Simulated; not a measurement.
**KBr (SMILES [K][Br]): one structure at several levels**

Aim: energy, forces and dipole at a structure displaced at random from a GFN2-xTB minimum, from CCSD(T) and from density functionals.

The runs use an electronic-structure code, Gaussian basis; single points in def2-TZVPP.

Cores are frozen in the correlated methods. Filled d shells of the heavier atoms are correlated. The outer core shell of Li, Na, Mg and K is correlated.

### 1 Starting geometry

SMILES `[K][Br]`, 2 atoms, charge 0, spin multiplicity 1.

Atoms are counted from 1 here; the program's logs count them from 0.

Bond lengths: K1–Br2 2.873 Å.

Geometry (Å):

```mol
BrK
  3D, bonds by distance, orders not assigned

  2  1  0  0  0  0  0  0  0  0999 V2000
    1.2264   -0.4432    0.5638 K   0  0
   -1.2436    0.4303   -0.6159 Br  0  0
  1  2  8  0
M  END
```

### 2 CCSD(T)/def2-TZVPP

run/in.yaml

```yaml
crystal:
  periodic: [false, false, false]
  atoms:
    - {symbol: K, position_ang: [1.226400, -0.443200, 0.563800]}
    - {symbol: Br, position_ang: [-1.243600, 0.430300, -0.615900]}
basis:
  gaussian: {orbitals: def2-TZVPP}
correlation: {method: ccsd_t}
output: {forces: true}
```

The command line of these runs was not kept.

### 3 PBE0-D4/def2-TZVPP

Edit run/in.yaml of step 2 so:

```diff
@@ -7,3 +7,3 @@
   gaussian: {orbitals: def2-TZVPP}
-correlation: {method: ccsd_t}
-output: {forces: true}
+hamiltonian: {xc: pbe0, dispersion: d4}
+output: {forces: true, orbitals: {seedname: orbitals}}
```

### 4 wB97M-V/def2-TZVPP

Edit run/in.yaml of step 3 so:

```diff
@@ -7,3 +7,3 @@
   gaussian: {orbitals: def2-TZVPP}
-hamiltonian: {xc: pbe0, dispersion: d4}
-output: {forces: true, orbitals: {seedname: orbitals}}
+hamiltonian: {xc: {name: wB97M-V}}
+output: {forces: true}
```

### 5 r2SCAN-D4/def2-TZVPP

Edit run/in.yaml of step 4 so:

```diff
@@ -7,3 +7,3 @@
   gaussian: {orbitals: def2-TZVPP}
-hamiltonian: {xc: {name: wB97M-V}}
+hamiltonian: {xc: r2scan, dispersion: d4}
 output: {forces: true}
```

### 6 PBE-D4/def2-TZVPP

Edit run/in.yaml of step 5 so:

```diff
@@ -7,3 +7,3 @@
   gaussian: {orbitals: def2-TZVPP}
-hamiltonian: {xc: r2scan, dispersion: d4}
+hamiltonian: {xc: pbe, dispersion: d4}
 output: {forces: true}
```

### 7 B97M-V/def2-TZVPP

Edit run/in.yaml of step 6 so:

```diff
@@ -7,3 +7,3 @@
   gaussian: {orbitals: def2-TZVPP}
-hamiltonian: {xc: pbe, dispersion: d4}
+hamiltonian: {xc: {name: B97M-V}}
 output: {forces: true}
```

### 8 wB97X-V/def2-TZVPP

Edit run/in.yaml of step 7 so:

```diff
@@ -7,3 +7,3 @@
   gaussian: {orbitals: def2-TZVPP}
-hamiltonian: {xc: {name: B97M-V}}
+hamiltonian: {xc: {name: wB97X-V}}
 output: {forces: true}
```

(Steps that only read results are left out.)

**Question.** What will these runs give? Wanted: energy less free atoms, CCSD(T)/def2-TZVPP; RMS force component; RMS force error; HOMO and LUMO, PBE0-D4; T1 diagnostic.

**Answer**, as computed:

```
                                  quantity                                                                                          value
energy less free atoms, CCSD(T)/def2-TZVPP                                                                                      -3.818 eV
                       RMS force component                                                           0.011 to 0.062 eV/Å over the methods
                           RMS force error  PBE0-D4 0.073, wB97M-V 0.050, r2SCAN-D4 0.046, PBE-D4 0.057, B97M-V 0.045, wB97X-V 0.051 eV/Å
                    HOMO and LUMO, PBE0-D4                                                                             -5.74 and -1.42 eV
                             T1 diagnostic                                                                                          0.005
```

What this shows: Against CCSD(T) the functionals' energies less atoms differ by -0.259 to -0.048 eV, PBE-D4 by -0.088 eV. A larger basis would deepen the CCSD(T) value, while the functionals are nearly converged already, so the order here is not reliable. On forces the order runs from B97M-V to PBE0-D4. Frozen-core CCSD(T) forces in triple zeta carry basis errors of their own, and this is one geometry, so small gaps rank nothing.

**Sources of the measured values.**

Q: How long is the bond?
A: The equilibrium K–Br separation is given as 0.282 nm in a reference work [3]. This applies to the isolated molecule, not to the crystal.

Q: How much energy is needed to break it?
A: Reference works give 3.97 eV [3], 91.5 kcal/mol [4] and 378.7 kJ/mol [2]. The first two agree within rounding, and the third is lower by about 4 kJ/mol, or 0.04 eV. Spin–orbit coupling matters more than this spread: it lowers the ground level of the free bromine atom by about 0.15 eV, so a calculation that omits it gives a dissociation energy too high by about that amount.

Q: How large is the dipole moment?
A: Two compiled magnitudes are 10.63 D [5] and 10.41 D [6]. The second is an older value, and later measurements support the first.

Q: Does the molecule bind an extra electron?
A: Yes. The compiled electron affinity of the neutral molecule is 0.642 ± 0.01 eV [1], so the anion is stable against loss of the electron.

Q: What is known of the field gradient at the bromine nucleus?
A: The quadrupole coupling constant of ⁷⁹Br has a magnitude of 10.244 MHz in a 1955 compilation [7]. Comparing it with a computed field gradient also requires the nuclear quadrupole moment of ⁷⁹Br.

Sources

[1] a printed reference work, on electron affinities of molecules and radicals
[2] a printed reference work, on melting points, boiling points and bond dissociation energies
[3] a printed reference work, on ionic bonding in diatomic molecules
[4] a printed reference work, on polar covalence and bond energies of gaseous halides
[5] a printed reference work, on molecular shape, bond polarity and dipole moments
[6] a printed reference work, on bond lengths and dipole moments of small molecules
[7] a printed reference work, on nuclear quadrupole coupling in diatomic halides

Wall time of the runs with 2 atoms in the input: PBE-D4/def2-TZVPP, 0.55 s; PBE0-D4/def2-TZVPP, 0.75 s; r2SCAN-D4/def2-TZVPP, 0.95 s; B97M-V/def2-TZVPP, 2 s; wB97M-V/def2-TZVPP, 2.9 s; wB97X-V/def2-TZVPP, 3 s; CCSD(T)/def2-TZVPP, 6.5 s. They ran on 4 threads (processor not recorded). Each time covers all that its run computed. The program was a development build.
